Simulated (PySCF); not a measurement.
**SiH4 (silane) at B3LYP/STO-3G**

Aim: the vertical singlet–triplet gap of SiH4 (silane) at B3LYP/STO-3G, from 2 runs. Input form: a Python script.

The results are computed with PySCF 2.14.0.

9 further runs of the same task are left out: 9 set aside as unsound or not needed.

**Experimental background.**

All values here are for the gas-phase molecule and come from reference works, so they suit general comparison rather than fine tests. The Si–H bond length is given as 1.480 ± 0.005 Å [3], with 1.479 Å [1] and 1.481 Å [2] beside it.

The vibrational fundamentals include the symmetric stretch ν₁ (a₁) at 2187.0 cm⁻¹, the antisymmetric stretch ν₃ (t₂) at 2190.6 cm⁻¹ and the bend ν₄ (t₂) at 914.2 cm⁻¹ [7]. Anharmonicity puts the observed stretches roughly 80 cm⁻¹ below harmonic frequencies, far more than the gap between the two.

The standard enthalpy of formation of the gas is 34.3 kJ/mol [4]; another compilation gives 8.2 kcal/mol at 298.15 K [6], which is the same value within rounding. Relative to a static reaction energy from solid silicon and H₂, zero-point motion raises the enthalpy by about 20 kJ/mol, and thermal terms at room temperature lower it by about 10 kJ/mol.

The first ionisation energy is 11.00 ± 0.02 eV [10]. This corresponds to the adiabatic threshold; vertical ionisation lies more than 1 eV higher, because the cation distorts strongly from the tetrahedral shape.

For the Si 2p core level, Rydberg series limits in soft X-ray absorption lie at 107.2 eV (2p₃/₂) and 107.8 eV (2p₁/₂) [9]. The difference of 0.6 eV is the spin-orbit splitting. Photoelectron spectroscopy gives a Si 2p binding energy of 107.1 eV [12], slightly below both limits.

Gas-kinetic measurements give Arrhenius activation energies for hydrogen abstraction. For attack by CF₃ they are 4.9 kcal/mol with SiH₄ and 6.0 kcal/mol with SiD₄; for CH₃ they are 6.9 and 8.2 kcal/mol [8]. Deuteration thus raises the activation energy by 1.1 and 1.3 kcal/mol, in the direction expected from the lower zero-point energy of the Si–D bond. These are fitted rate parameters, not classical barrier heights.

The remaining values are less secure. The bend ν₂ (e) is listed at 974.6 cm⁻¹ [7], a little above the usual value of about 970 cm⁻¹. Stretching frequencies of 2180 cm⁻¹ (symmetric) and 2183 cm⁻¹ (antisymmetric) [1] are old and several cm⁻¹ too low. A formation enthalpy of 30.54 kJ/mol [5] is likewise an older figure, below the now usual 34 kJ/mol. The average dipole polarizability of 5.44 × 10⁻²⁴ cm³ [11] is unusually high, the usual value being about 4.8 × 10⁻²⁴ cm³.

Sources

[1] a printed reference work, on XH stretching frequencies of simple hydrides
[2] a printed reference work, on equilibrium geometries of small hydride molecules
[3] a printed reference work, on bond lengths and angles of inorganic molecules
[4] a printed reference work, on standard thermodynamic data of inorganic substances
[5] a printed reference work, on standard thermochemical data of inorganic and organic substances
[6] a printed reference work, on standard thermochemical properties of inorganic compounds
[7] a printed reference work, on vibrational frequencies of small polyatomic molecules
[8] a printed reference work, on gas-phase hydrogen abstraction by radicals from silanes
[9] a printed reference work, on synchrotron absorption and photoionization spectroscopy of molecules
[10] a printed reference work, on ionisation energies of gas-phase atoms and small molecules
[11] a printed reference work, on average electric dipole polarizabilities of molecules
[12] a printed reference work, on core-level binding energies from photoelectron spectroscopy

The runs below aren't set against these values.

**1. The molecule**

The species is SiH4 (5 atoms), meant as a singlet with charge 0. As SMILES, `[SiH4]`. Geometry: relaxed at PBE0-D4/def2-TZVP.

Bond lengths: Si1–H2 1.485 Å, Si1–H3 1.485 Å, Si1–H4 1.485 Å, Si1–H5 1.485 Å. Angles: H2–Si1–H3 109.5°, H2–Si1–H4 109.5°, H2–Si1–H5 109.5°, H3–Si1–H4 109.5°, H3–Si1–H5 109.5°, H4–Si1–H5 109.5°.

**2. The energy at B3LYP/STO-3G**

File calc.py:

```python
from pyscf import gto, dft

mol = gto.M(
    atom=[
    ('Si', (-0.000000, 0.000000, -0.000100)),
    ('H', (0.967600, -0.688400, 0.890900)),
    ('H', (-1.331000, 0.044900, 0.656000)),
    ('H', (-0.105100, -0.740300, -1.282600)),
    ('H', (0.468500, 1.383800, -0.264200)),
],
    basis='sto-3g',
    spin=0,
    verbose=3,
    max_memory=1860,
    charge=0,
)

mf = dft.RKS(mol)
mf.xc = 'b3lyp'
mf.conv_tol = 1e-10
mf.grids.level = 5
mf.kernel()
if not mf.converged:
    mf = mf.newton().run(mf.mo_coeff, mf.mo_occ)

energy = mf.e_tot
print(f'total energy: {energy:.8f} hartree')
```

Command:

```console
$ OMP_NUM_THREADS=1 python calc.py
```

Standard output:

```text
converged SCF energy = -288.527712947385
total energy: -288.52771295 hartree
```

It took 1.7 s on 1 thread of Arm Neoverse V1, shared host; peak memory 0.17 GiB.

**3. The triplet, same level**

File mol.xyz:

```xyz
5

Si     0.000000     0.000000    -0.000100
H      0.967600    -0.688400     0.890900
H     -1.331000     0.044900     0.656000
H     -0.105100    -0.740300    -1.282600
H      0.468500     1.383800    -0.264200
```

File job.py:

```python
from pyscf import gto, dft

mol = gto.M(
    atom='mol.xyz',
    basis='sto-3g',
    max_memory=1860,
    charge=0,
    verbose=3,
    spin=2,
)

mf = dft.UKS(mol)
mf.xc = 'b3lyp'
mf.conv_tol = 1e-10
mf.grids.level = 5
mf.kernel()
if not mf.converged:
    mf = mf.newton().run(mf.mo_coeff, mf.mo_occ)

etot = mf.e_tot
print('Final energy', etot)
```

Command:

```console
$ OMP_NUM_THREADS=1 python job.py
```

Standard output:

```text
WARN: HOMO 0.218134629294671 >= LUMO -0.338848662972419

WARN: HOMO 0.172887960084614 >= LUMO -0.219369023408011

WARN: HOMO 0.210759190821322 >= LUMO -0.20422827056581

WARN: HOMO 0.203391858741412 >= LUMO -0.190402186588457

WARN: HOMO 0.201331342276179 >= LUMO -0.180871954062751

WARN: HOMO 0.198005082428599 >= LUMO -0.178534721753328

WARN: HOMO 0.198504348469215 >= LUMO -0.179874811301154

WARN: HOMO 0.196620705577278 >= LUMO -0.179425226469759

WARN: HOMO 0.201527141731043 >= LUMO -0.181476317759074

WARN: HOMO 0.202923105761085 >= LUMO -0.178645584402239

WARN: HOMO 0.201223034961631 >= LUMO -0.176529591402504

WARN: HOMO 0.200439511046187 >= LUMO -0.176541777120959

WARN: HOMO 0.200846202245768 >= LUMO -0.176364675750395

WARN: HOMO 0.200560774315442 >= LUMO -0.176337290394335

WARN: HOMO 0.200443311465816 >= LUMO -0.176342140547002

WARN: HOMO 0.200477208024678 >= LUMO -0.176341015034558

WARN: HOMO 0.20048667462888 >= LUMO -0.176346663761197

WARN: HOMO 0.200482727386151 >= LUMO -0.176355106041288

WARN: HOMO 0.200481233229577 >= LUMO -0.17635488212425

WARN: HOMO 0.200480818911589 >= LUMO -0.176355380576427

WARN: HOMO 0.200480918584053 >= LUMO -0.176355330058064

converged SCF energy = -288.041577907892  <S^2> = 2.0006575  2S+1 = 3.0004383
Final energy -288.0415779078918
```

It took 5.4 s on 1 thread of Arm Neoverse V1, shared host; peak memory 0.18 GiB.

**4. What came out**

Level: B3LYP/STO-3G.

| quantity | value |
| --- | --- |
| singlet: total energy | -288.52771 Eh |
| singlet: dipole moment | 0.00 D |
| singlet: HOMO energy | -7.92 eV |
| singlet: LUMO energy | 8.27 eV |
| singlet: HOMO–LUMO gap | 16.18 eV |
| triplet: total energy | -288.04158 Eh |
| triplet: dipole moment | 0.08 D |
| triplet: ⟨S²⟩ | 2.001 |
| vertical energy of the triplet above the singlet | 13.228 eV |

In words: At this shape the triplet lies 13.23 eV (1276 kJ/mol) above the singlet. In a minimal basis such a difference can be off by several eV, whatever the method.
